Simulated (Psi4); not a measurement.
# triplet CsCl: levels of theory compared

Wanted: a comparison of 4 runs (U-wB97X-V/def2-TZVPP, UB2PLYP/def2-TZVPP, UTPSSh/def2-TZVPP, UOMP2/def2-TZVPP) of triplet CsCl. 

The results are computed with Psi4 1.11.

**What is known from experiment.**

The equilibrium Cs–Cl distance is 2.9063 Å by microwave spectroscopy, a compiled value [2]; another compilation gives 2.91 Å [1], which is the same length to fewer decimals. Two compiled bond energies refer to the diatomic molecule: 435 kJ/mol [4], an older figure that later values slightly exceed, and 105 kcal/mol [5], which is about 4 kJ/mol higher. Separation into the ions Cs⁺ and Cl⁻ takes 4.870 eV, a compiled experimental De [3]. This is a different quantity from the energy needed to form neutral atoms, and it is larger by about 0.3 eV, because ionizing caesium costs more than chlorine returns on taking up the electron. The equilibrium distance and De both refer to the potential minimum and can be set directly beside a static calculation, whereas a dissociation energy counted from the vibrational ground state is smaller by the zero-point energy, roughly 0.01 eV.

The compiled electric dipole moments are 10.36 D [1], 10.42 D [7] and 10.5 D [6]. The last is an old value, slightly above the modern one of about 10.4 D. For the quadrupole coupling of the ³⁵Cl nucleus, a magnitude of 3 MHz is compiled [8]; this is a rough, old figure, and later measurements give a smaller coupling, so it indicates only that the coupling is weak and is no test of a calculated field gradient.

Sources

[1] a printed reference work, on dipole moments and bond data of small molecules
[2] a printed reference work, on bond lengths and angles of gas-phase inorganic molecules
[3] a printed reference work, on ionic bond model for alkali halide molecules
[4] a printed reference work, on melting points, boiling points and bond dissociation energies
[5] a printed reference work, on polar covalence and bond energies of gaseous halides
[6] a printed reference work, on ionic character and dipole moments of diatomics
[7] a printed reference work, on bond lengths and dipole moments of small molecules
[8] a printed reference work, on nuclear quadrupole coupling in diatomic halides

The runs below aren't set against these values.

## Step 1: The structure to begin with

CsCl: 2 atoms, total charge 0, spin state triplet. SMILES of the parent species: `[Cl][Cs]`. The bond length is the one measured for the parent species. That shape belongs to the parent species and isn't relaxed for this state.

Bond lengths: Cl1–Cs2 2.906 Å.

## Step 2: The energy at U-wB97X-V/def2-TZVPP (core potential) (run 1)

The input, clcs.json:

```json
{
 "schema_name": "qcschema_input",
 "schema_version": 1,
 "molecule": {
  "schema_name": "qcschema_molecule",
  "schema_version": 2,
  "symbols": ["Cl", "Cs"],
  "geometry": [0.0, 0.0, 0.0, 0.0, 0.0, 5.49205812],
  "molecular_charge": 0,
  "molecular_multiplicity": 3,
  "fix_symmetry": "c1"
 },
 "driver": "energy",
 "model": {
  "method": "wb97x-v",
  "basis": "def2-TZVPP"
 },
 "keywords": {
  "reference": "uks",
  "puream": true,
  "e_convergence": 1e-09,
  "d_convergence": 1e-08,
  "scf_type": "pk",
  "dft_radial_points": 99,
  "dft_spherical_points": 590,
  "maxiter": 100
 }
}
```

Run with:

```
$ psi4 --qcschema clcs.json -n 1 --memory 1600MB
```

stdout:

```text
[...]
    !!!  WARNING: ECP capability is in beta. Please check occupations closely.  !!!
[...]
  Running in c1 symmetry.
[...]
  Nuclear repulsion =   27.858408752600745
[...]
  Multiplicity = 3
[...]
  Nalpha       = 14
  Nbeta        = 12
[...]
    Number of basis functions: 78
[...]
   @UKS iter   1:  -480.16534700374257   -5.49363e-01   2.88150e-03 ADIIS/DIIS
[...]
   @UKS iter  13:  -480.18703275083732   -6.28688e-11   5.54631e-09 DIIS
[...]
   @S^2 Observed:                2.003327934E+00
[...]
    Orbital Energies [Eh]
    ---------------------
    Alpha Occupied:
       1A   -101.603519     2A     -9.640636     3A     -7.406178
       4A     -7.384218     5A     -7.384218     6A     -1.207826
       7A     -1.015520     8A     -0.677834     9A     -0.653849
      10A     -0.653849    11A     -0.533275    12A     -0.498396
      13A     -0.498396    14A     -0.130839
    Alpha Virtual:
      15A      0.016500    16A      0.016500    17A      0.022639
      18A      0.042571    19A      0.042571    20A      0.043083
      21A      0.047085    22A      0.047085    23A      0.054263
      24A      0.108949    25A      0.108949    26A      0.111515
[...]
  @UKS Final Energy:  -480.18703275083732
   => Energetics <=
    Nuclear Repulsion Energy =             27.8584087526007451
    One-Electron Energy =                -722.9069000203180622
    Two-Electron Energy =                 237.7277808810971180
    DFT Exchange-Correlation Energy =     -22.9712510672597894
    Empirical Dispersion Energy =           0.0000000000000000
    VV10 Nonlocal Energy =                  0.1049287030426649
    Total Energy =                       -480.1870327508372611
[...]
 Multipole Moments:
 ------------------------------------------------------------------------------------
     Multipole            Electronic (a.u.)      Nuclear  (a.u.)        Total (a.u.)
 ------------------------------------------------------------------------------------
 L = 1.  Multiply by 2.5417464519 to convert [e a0] to [Debye]
 Dipole X            :         -0.0000029            0.0000000           -0.0000029
 Dipole Y            :          0.0000015            0.0000000            0.0000015
 Dipole Z            :         62.8155495          -63.6205595           -0.8050100
 Magnitude           :                                                    0.8050100
[...]
```

The result, in JSON:

```text
{
 "driver": "energy",
 "model": {
  "method": "wb97x-v",
  "basis": "def2-TZVPP"
 },
 "success": true,
 "return_result": -480.1870327508373,
 "properties": {
  "calcinfo_nbasis": 78,
  "calcinfo_nmo": 78,
  "calcinfo_nalpha": 14,
  "calcinfo_nbeta": 12,
  "calcinfo_natom": 2,
  "nuclear_repulsion_energy": 27.858408752600745,
  "return_energy": -480.1870327508373,
  "scf_one_electron_energy": -722.9069000203181,
  "scf_two_electron_energy": 237.72778088109712,
  "scf_vv10_energy": 0.10492870304266487,
  "scf_xc_energy": -22.97125106725979,
  "scf_dipole_moment": [-2.8852685956409564e-06, 1.539688429854254e-06, -0.8050100357165277],
  "scf_total_energy": -480.1870327508373,
  "scf_iterations": 13
 }
}
```

It took 10 s on 1 thread of Intel Xeon 6975P-C (Granite Rapids), shared host; peak memory 0.53 GiB.

## Step 3: The energy at UB2PLYP/def2-TZVPP (core potential, density fitting for correlation) (run 2)

The input, input.inp:

```
memory 1600 mb

molecule {
  0 3
  Cl     0.000000     0.000000     0.000000
  Cs     0.000000     0.000000     2.906272
  symmetry c1
  no_reorient
  no_com
}

set basis def2-TZVPP
set reference uks
set puream true
set e_convergence 1e-09
set d_convergence 1e-08
set scf_type pk
set dft_radial_points 99
set dft_spherical_points 590
set num_frozen_docc 5
set maxiter 100

e, wfn = energy("b2plyp", return_wfn=True)
```

Run with:

```
$ psi4 -i input.inp -o input.out -n 1
```

input.out:

```text
[...]
    !!!  WARNING: ECP capability is in beta. Please check occupations closely.  !!!
[...]
  Running in c1 symmetry.
[...]
  Nuclear repulsion =   27.858408721726665
[...]
  Multiplicity = 3
[...]
  Nalpha       = 14
  Nbeta        = 12
[...]
    Number of basis functions: 78
[...]
   @UKS iter   1:  -479.95284716277018   -5.07973e-01   2.82568e-03 DIIS/ADIIS
[...]
   @UKS iter  12:  -479.97512923993037   -4.77485e-12   7.70748e-09 DIIS
[...]
   @S^2 Observed:                2.005635670E+00
[...]
    Orbital Energies [Eh]
    ---------------------
    Alpha Occupied:
       1A   -102.995582     2A     -9.998575     3A     -7.652257
       4A     -7.629180     5A     -7.629180     6A     -1.182617
       7A     -1.009021     8A     -0.633402     9A     -0.606437
      10A     -0.606437    11A     -0.497774    12A     -0.453398
      13A     -0.453398    14A     -0.103297
    Alpha Virtual:
      15A     -0.002474    16A     -0.002474    17A      0.001659
      18A      0.020605    19A      0.020605    20A      0.023171
      21A      0.027045    22A      0.027045    23A      0.035321
      24A      0.075373    25A      0.075373    26A      0.078593
[...]
  @UKS Final Energy:  -479.97512923993037
   => Energetics <=
    Nuclear Repulsion Energy =             27.8584087217266649
    One-Electron Energy =                -722.9295793594274073
    Two-Electron Energy =                 230.0514984587337892
    DFT Exchange-Correlation Energy =     -14.9554570609634094
    Empirical Dispersion Energy =           0.0000000000000000
    VV10 Nonlocal Energy =                  0.0000000000000000
    Total Energy =                       -479.9751292399303679
[...]
 Multipole Moments:
 ------------------------------------------------------------------------------------
     Multipole            Electronic (a.u.)      Nuclear  (a.u.)        Total (a.u.)
 ------------------------------------------------------------------------------------
 L = 1.  Multiply by 2.5417464519 to convert [e a0] to [Debye]
 Dipole X            :          0.0000208            0.0000000            0.0000208
 Dipole Y            :          0.0000430            0.0000000            0.0000430
 Dipole Z            :        -50.0985985           49.4285231           -0.6700754
 Magnitude           :                                                    0.6700754
[...]
```

It took 4.8 s on 1 thread of Intel Xeon 6975P-C (Granite Rapids), shared host; peak memory 0.49 GiB.

Run 3 isn't shown in full; the table further down has it.

## Step 4: A single-point energy at UOMP2/def2-TZVPP (core potential, density fitting for correlation) (run 4)

The input, clcs.xyz:

```xyz
2
ClCs
Cl     0.000000     0.000000     0.000000
Cs     0.000000     0.000000     2.906272
```

The input, calc.py:

```python
import psi4

psi4.set_memory('1600 MB')
psi4.set_num_threads(1)
psi4.set_output_file('psi4.out', False)

with open('clcs.xyz') as f:
    atoms = ''.join(f.readlines()[2:])
molecule = psi4.geometry('0 3\n' + atoms + 'symmetry c1')

psi4.set_options({
    'basis': 'def2-TZVPP',
    'reference': 'uhf',
    'puream': True,
    'e_convergence': 1e-09,
    'd_convergence': 1e-08,
    'scf_type': 'pk',
    'num_frozen_docc': 5,
    'maxiter': 100,
})

E = psi4.energy("omp2", molecule=molecule)
print(f'total energy {E:.8f} hartree = {E * 27.211386:.5f} eV')
```

Run with:

```
$ python calc.py
```

psi4.out:

```text
[...]
    !!!  WARNING: ECP capability is in beta. Please check occupations closely.  !!!
[...]
  Running in c1 symmetry.
[...]
  Nuclear repulsion =   27.858408721726676
[...]
  Multiplicity = 3
[...]
  Nalpha       = 14
  Nbeta        = 12
[...]
    Number of basis functions: 78
[...]
   @UHF iter   1:  -479.27436879290190   -6.51369e-01   2.41950e-03 DIIS/ADIIS
[...]
   @UHF iter  14:  -479.30548367393192   -2.01226e-11   4.87768e-09 DIIS
[...]
   @S^2 Observed:                2.010631835E+00
[...]
    Orbital Energies [Eh]
    ---------------------
    Alpha Occupied:
       1A   -104.927947     2A    -10.654498     3A     -8.140335
       4A     -8.115666     5A     -8.115666     6A     -1.330294
       7A     -1.184934     8A     -0.727266     9A     -0.687971
      10A     -0.687971    11A     -0.595206    12A     -0.545144
      13A     -0.545144    14A     -0.122905
    Alpha Virtual:
      15A      0.016414    16A      0.016414    17A      0.023993
      18A      0.043038    19A      0.043038    20A      0.044824
      21A      0.047243    22A      0.047243    23A      0.057615
      24A      0.127664    25A      0.127664    26A      0.129487
[...]
  @UHF Final Energy:  -479.30548367393192
   => Energetics <=
    Nuclear Repulsion Energy =             27.8584087217266756
    One-Electron Energy =                -722.5897955455184274
    Two-Electron Energy =                 215.4259031498598915
    Total Energy =                       -479.3054836739319171
  UHF NO Occupations:
  HONO-2 :   12  A 1.9956295
  HONO-1 :   13  A 1.0000000
[...]
 Multipole Moments:
 ------------------------------------------------------------------------------------
     Multipole            Electronic (a.u.)      Nuclear  (a.u.)        Total (a.u.)
 ------------------------------------------------------------------------------------
 L = 1.  Multiply by 2.5417464519 to convert [e a0] to [Debye]
 Dipole X            :         -0.0000071            0.0000000           -0.0000071
 Dipole Y            :         -0.0000034            0.0000000           -0.0000034
 Dipole Z            :         62.5107718          -63.6205596           -1.1097878
 Magnitude           :                                                    1.1097878
[...]
	Warning: cc_lambda option is changed to TRUE
	For this residual convergence, default PCG convergence is:     1.00e-07
[...]
	DF-SCS-MP2 Total Energy (a.u.)     :  -479.60600238419437
	DF-SOS-MP2 Total Energy (a.u.)     :  -479.60286110418582
[...]
	DF-SCS-OMP2 Total Energy (a.u.)    :  -479.60878753478818
	DF-SOS-OMP2 Total Energy (a.u.)    :  -479.58222444184912
	DF-SCS(N)-OMP2 Total Energy (a.u.) :  -479.44340912125983
[...]
	DF-OMP2 Total Energy (a.u.)        :  -479.61540231211728
[...]
```

On the terminal:

```text
total energy -479.61540231 hartree = -13050.99984 eV
```

Run time: 13 s. Hardware: 1 thread of Intel Xeon 6975P-C (Granite Rapids), shared host; peak memory 0.28 GiB.

## Step 5: All runs side by side

```csv
run,level,frozen core orbitals,fitting correlation,energy (Eh),HOMO energy (eV),⟨S²⟩,wall time
1,U-wB97X-V/def2-TZVPP (core potential),0,–,-480.187033,-3.56,2.003,10 s
2,"UB2PLYP/def2-TZVPP (core potential, density fitting for correlation)",5,density fitting,-480.075760,-2.81,2.006,4.8 s
3,UTPSSh/def2-TZVPP (core potential),0,–,-480.287107,-2.18,2.004,14 s
4,"UOMP2/def2-TZVPP (core potential, density fitting for correlation)",5,density fitting,-479.615402,-3.34,2.011,13 s
```

## Step 6: Results

```
                                                         quantity          value
                                              run 4: total energy  -479.61540 Eh
run 4: HOMO energy (Hartree–Fock orbitals) (highest over α and β)       -3.34 eV
 run 4: LUMO energy (Hartree–Fock orbitals) (lowest over α and β)       -2.26 eV
               run 4: correlation energy (5 core orbitals frozen)     -309.9 mEh
                         run 4: ⟨S²⟩ of the reference determinant          2.011
```

In words: Totals of different functionals can't be ranked against each other. All runs together took 42 s, the longest 14 s.

Huber and Herzberg's tables give the ground state of this molecule as 1Σ+; the runs here treat another spin state.
